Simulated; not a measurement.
# AsP: geometry and frequencies at several levels

Wanted for AsP: geometry and frequencies at several levels.

Program: an electronic-structure code. Level of theory: the levels named in each step. These are calculated values, not measurements.

**1. Starting point**

Bond lengths: P1–As2 2.019 Å.

Structure file:

```xyz
2

P     0.0000    0.0000    0.0000
As    0.0000    0.0000    2.0186
```

**2. A rough first relaxation, PBE-D4/def2-SVP**

Contents of input.yaml:

```yaml
crystal:
  periodic: [false, false, false]
  atoms:
    - { symbol: P, position_ang: [0.0, 0.0, 0.0] }
    - { symbol: As, position_ang: [0.0, 0.0, 2.01862] }
basis:
  gaussian: { orbitals: def2-SVP }
hamiltonian:
  xc: pbe
  dispersion: d4
relax:
  f_tol: 0.03
  max_steps: 200
```

Started as:

```bash
> dft run input.yaml --threads 2 --pin off --max-ram 5120MiB --backend cpu --events-out ev --progress --plain --runs-dir out
```

The runs that follow: Relaxation, PBE0-D4/def2-TZVPP; Frequencies, PBE0-D4/def2-TZVPP; Relaxation, PBE-D4/def2-TZVPP; Frequencies, PBE-D4/def2-TZVPP; Relaxation, r2SCAN-D4/def2-TZVPP; Frequencies, r2SCAN-D4/def2-TZVPP; Relaxation, B3LYP-D4/def2-TZVPP; Frequencies, B3LYP-D4/def2-TZVPP; Relaxation, B2PLYP/def2-TZVPP; Frequencies, B2PLYP/def2-TZVPP.

What does the calculation give? Wanted: P1–As2 at B2PLYP/def2-TZVPP; frequencies at B2PLYP/def2-TZVPP.

As calculated:

```
                        quantity     value
     P1–As2 at B2PLYP/def2-TZVPP   2.014 Å
frequencies at B2PLYP/def2-TZVPP  597 cm⁻¹
```

The P–As distance spreads over 0.027 Å, from PBE0-D4/def2-TZVPP (shortest) to PBE-D4/def2-TZVPP. The geometry at B2PLYP/def2-TZVPP gives a rotational constant B of 0.18974 cm⁻¹ for the commonest isotopes; measured is 0.192 cm⁻¹ (a printed reference work, data compilation), a miss of -1.2 %. The misses by level: PBE0-D4/def2-TZVPP +1.4 % (5.7 s); PBE-D4/def2-TZVPP -1.2 % (3 s); r2SCAN-D4/def2-TZVPP +0.6 % (5 s); B3LYP-D4/def2-TZVPP +0.2 % (3.8 s); B2PLYP/def2-TZVPP -1.2 % (13 s). No mode is imaginary, so the geometry is a minimum.

**Sources of the measured values.**

A printed reference work, data compilation reports, for the gas of AsP: rotational constant 0.192 cm⁻¹.

Run times: 11 timed runs behind this (inputs of 2 atoms) took 0.61 to 18 s of wall time each (median 3.2 s), on 2 threads of Intel Xeon 6975P-C (Granite Rapids). For example: PBE-D4/def2-TZVPP relaxation, 1.6 s; r2SCAN-D4/def2-TZVPP relaxation, 2.7 s; PBE-D4/def2-TZVPP vibrational analysis, 3.2 s; PBE0-D4/def2-TZVPP vibrational analysis, 5.1 s; r2SCAN-D4/def2-TZVPP vibrational analysis, 5.3 s; B2PLYP/def2-TZVPP vibrational analysis, 18 s. Each time covers all that its run computed. The hosts were shared with other jobs. The program was a development build.
